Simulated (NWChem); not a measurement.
# One shape, several levels: doublet PH+

Aim: a comparison of 6 runs (UHF/STO-3G, USVWN5/cc-pVTZ, UB3LYP/6-31G*, UB3LYP/cc-pVTZ, UMP2/cc-pVTZ) of doublet PH+. 

The calculation is run with NWChem 7.3.0.

19 further runs of the same task are left out: 19 set aside as unsound or not needed. Runs told in other sessions of the task aren't counted.

**Experimental background.**

The values here are for the free PH radical in the gas phase and its deuterated form PD, all taken from reference works. For the X ³Σ⁻ ground state, an equilibrium P–H bond length of 1.422 Å is tabulated [2]. Rotational analysis of the emission bands of ³¹P²H gives r₀ = 1.429 Å in the same state and 1.461 Å in the excited A ³Π state [3], so the bond lengthens by 0.032 Å on excitation. The r₀ values are effective lengths for the lowest vibrational level and include zero-point motion, which makes them longer than the equilibrium length by roughly 0.01 Å.

The rotational constants B₀, from the electronic emission spectrum, are 8.412 cm⁻¹ (X ³Σ⁻) and 8.025 cm⁻¹ (A ³Π) for ³¹P¹H, and 4.363 and 4.175 cm⁻¹ for the same two states of ³¹P²H [3]. Deuteration nearly halves B₀ because it almost doubles the reduced mass, while the drop from X to A in both isotopologues reflects the longer bond of the excited state. These constants also refer to the lowest vibrational level, and so lie slightly below the equilibrium constants.

The harmonic frequency ωₑ of the ground state is tabulated as 2380 cm⁻¹ [2], but this is an old value, and later measurements give about 2365 cm⁻¹. The electron affinity of the neutral radical is 1.03 eV [1].

Sources

[1] a printed reference work, on molecular dipole moments, polarizabilities and electron affinities
[2] a printed reference work, on ab initio calculations of small molecule properties
[3] a printed reference work, on spectroscopic constants of diatomic molecules

This is context; the session makes no direct comparison.

## (1) The molecule

The species is PH+ (2 atoms), meant as a doublet with charge +1. SMILES of the parent species: `[PH]`. The shape is that of a PBE0-D4/def2-TZVP optimisation. That shape belongs to the parent species and isn't relaxed for this state.

Bond lengths: P1–H2 1.428 Å.

## (2) A single-point energy at UHF/STO-3G (run 1)

Input file test.nw:

```
start test
memory total 2200 mb
charge 1
geometry noautosym nocenter noautoz
 P        0.000000       0.000000      -0.014610
 H        0.000000       0.000000       1.413680
end
basis "ao basis" spherical bse
 * library STO-3G
end
scf
 doublet
 uhf
 thresh 1e-08
 maxiter 80
 print low
end
task scf
```

Run with:

```bash
$ nwchem test.nw > test.out
```

Log:

```text
[...]
  functions       =    10
[...]
  wavefunction    = UHF
[...]
         Total SCF energy =   -337.189693552894
      One electron energy =   -473.695641871171
      Two electron energy =    130.948492384961
 Nuclear repulsion energy =      5.557455933316
                       Sz =      0.5000
                 Sz(Sz+1) =      0.7500
                      S^2 =      0.7534
[...]
```

It took 0.81 s on 1 thread of Intel Xeon Platinum 8175M at 2.50GHz (Skylake/Cascade Lake), shared host; peak memory 0.098 GiB.

## (3) The energy at USVWN5/cc-pVTZ (run 2)

Input file run.py:

```python
from ase import Atoms
from ase.calculators.nwchem import NWChem

system = Atoms('PH', positions=[
    [-0.000000, -0.000000, -0.014610],
    [0.000000, 0.000000, 1.413680],
])

calc = NWChem(
    label='a',
    theory='dft',
    memory='2200 mb',
    basis='cc-pVTZ',
    basispar='spherical bse',
    charge=1,
    dft={'xc': 'slater vwn_5', 'mult': '2', 'grid': 'xfine', 'convergence': 'energy 1e-08', 'iterations': '100', 'mulliken': None, 'print': 'low'},
    task='energy',
)
system.calc = calc

print("Total energy (eV):", round(system.get_potential_energy(), 6))
```

Run with:

```bash
$ export ASE_NWCHEM_COMMAND="nwchem PREFIX.nwi > PREFIX.nwo"
$ python run.py
```

Log:

```text
Total energy (eV): -9258.046566
```

The calculator wrote a.nwi:

```
title "a"

permanent_dir a

scratch_dir a

start a

geometry units angstrom nocenter noautosym noautoz
  P  -0.0000000000000000e+00 -0.0000000000000000e+00 -1.4610000000000000e-02
  H  0.0000000000000000e+00 0.0000000000000000e+00 1.4136800000000000e+00
end

charge 1

memory 2200 mb

basis spherical bse noprint
   * library cc-pVTZ
end

dft
  xc slater vwn_5
  mult 2
  grid xfine
  convergence energy 1e-08
  iterations 100
  mulliken
  print low
end

task dft energy
```

a.nwo:

```text
Northwest Computational Chemistry Package (NWChem) 7.3.0
             --------------------------------------------------------

           Job information
           ---------------

    nwchem branch   = 7.3.0
    use scalapack   = T
    input           = a.nwi
    prefix          = a.
    data base       = a/a.db
    status          = startup
    nproc           =        1

           Memory information
           ------------------

    heap     =     72089598 doubles =      550.0 Mbytes
    stack    =     72089595 doubles =      550.0 Mbytes
    global   =    144179200 doubles =     1100.0 Mbytes (distinct from heap & stack)
    total    =    288358393 doubles =     2200.0 Mbytes
    verify   = yes
    hardfail = no

           Directory information
           ---------------------

  0 permanent = a
  0 scratch   = a

                                NWChem Input Module
                                -------------------

                                         a
                                         -

[... 21 lines left out ...]
            Nuclear Dipole moment (a.u.)
[... 53 lines left out ...]
   convergence    iter        energy       DeltaE   RMS-Dens  Diis-err    time
[... 13 lines left out ...]
         Total DFT energy =     -340.226938759327
      One electron energy =     -477.259201351708
           Coulomb energy =      153.398171064205
    Exchange-Corr. energy =      -21.923364405140
 Nuclear repulsion energy =        5.557455933316
[... 18 lines left out ...]
    Atom       Charge   Shell Charges
 -----------   ------   -------------------------------------------------------
    1 P   15     1.02   0.00 -0.00 -0.00  0.02 -0.01 -0.00  0.13  0.63  0.26  0.00  0.00 -0.00
    2 H    1    -0.02  -0.01 -0.02 -0.01  0.00  0.01  0.00

     -------------------------------------------
      Total Density - Lowdin Population Analysis
     -------------------------------------------

    Atom       Charge   Shell Charges
 -----------   ------   -------------------------------------------------------
    1 P   15    13.94   1.98  1.38  0.67  1.09  0.57  5.04  1.10  1.35  0.68  0.02  0.05  0.01
    2 H    1     1.06   0.23  0.45  0.23  0.01  0.14  0.01

     ------------------------------------------
      Spin Density - Lowdin Population Analysis
     ------------------------------------------

    Atom       Charge   Shell Charges
 -----------   ------   -------------------------------------------------------
    1 P   15     0.98  -0.00 -0.00  0.00  0.01 -0.00  0.00  0.16  0.52  0.29  0.00  0.00 -0.00
    2 H    1     0.02  -0.01 -0.01 -0.00  0.00  0.03  0.00

     --------------------------
     Expectation value of S2:
     --------------------------
      <S2> =      0.7520 (Exact =     0.7500)

 Task  times  cpu:       20.6s     wall:       20.6s
 Total times  cpu:       20.6s     wall:       20.6s
```

Run time: 23 s. Hardware: 1 thread of Intel Xeon Platinum 8175M at 2.50GHz (Skylake/Cascade Lake), shared host; peak memory 0.11 GiB.

Runs 3 to 5 aren't shown in full; the table further down has their settings and results.

## (4) The energy at UMP2/cc-pVTZ (run 6)

Input file hp.nw:

```
start hp
title "HP"
memory 2200 mb
charge 1
geometry units angstrom noautosym nocenter noautoz
P      0.000000     0.000000    -0.014610
H      0.000000     0.000000     1.413680
end
basis spherical bse
P library cc-pVTZ
H library cc-pVTZ
end
scf
doublet
uhf
thresh 1e-08
maxiter 80
print low
end
mp2
freeze core 5
tight
end
task mp2 energy
```

Run with:

```bash
$ nwchem hp.nw > hp.out
```

Log:

```text
[...]
  functions       =    48
[...]
  wavefunction    = UHF
[...]
         Total SCF energy =   -340.942717670563
      One electron energy =   -477.338563027087
      Two electron energy =    130.838389423208
 Nuclear repulsion energy =      5.557455933316
                       Sz =      0.5000
                 Sz(Sz+1) =      0.7500
                      S^2 =      0.7666
[...]
          Total MP2 energy          -341.032126189973
[...]
```

It took 23 s on 1 thread of Intel Xeon Platinum 8175M at 2.50GHz (Skylake/Cascade Lake), shared host; peak memory 0.1 GiB.

## (5) The series

```
run                                level  iteration cap  module  energy (Eh)   ⟨S²⟩  wall time
  1                           UHF/STO-3G             80     scf  -337.189694  0.753     0.81 s
  2                       USVWN5/cc-pVTZ            100     dft  -340.226939  0.752       23 s
  3  UB3LYP/6-31G* (spherical functions)            100     dft  -341.501035  0.753      4.8 s
  4  UB3LYP/6-31G* (Cartesian functions)            100     dft  -341.503687  0.753      6.9 s
  5                       UB3LYP/cc-pVTZ            100     dft  -341.536278  0.754       19 s
  6                         UMP2/cc-pVTZ             80     mp2  -341.032126  0.767       23 s
```

## (6) Outcome

| quantity | value |
| --- | --- |
| run 6: total energy | -341.03213 Eh |
| run 6: correlation energy (5 core orbitals frozen) | -89.4 mEh |
| run 6: ⟨S²⟩ of the reference determinant | 0.767 |

In words: Totals of different functionals can't be ranked against each other. In run 1 the basis is minimal, so the values are rough. All runs together took 77 s, the longest 23 s.
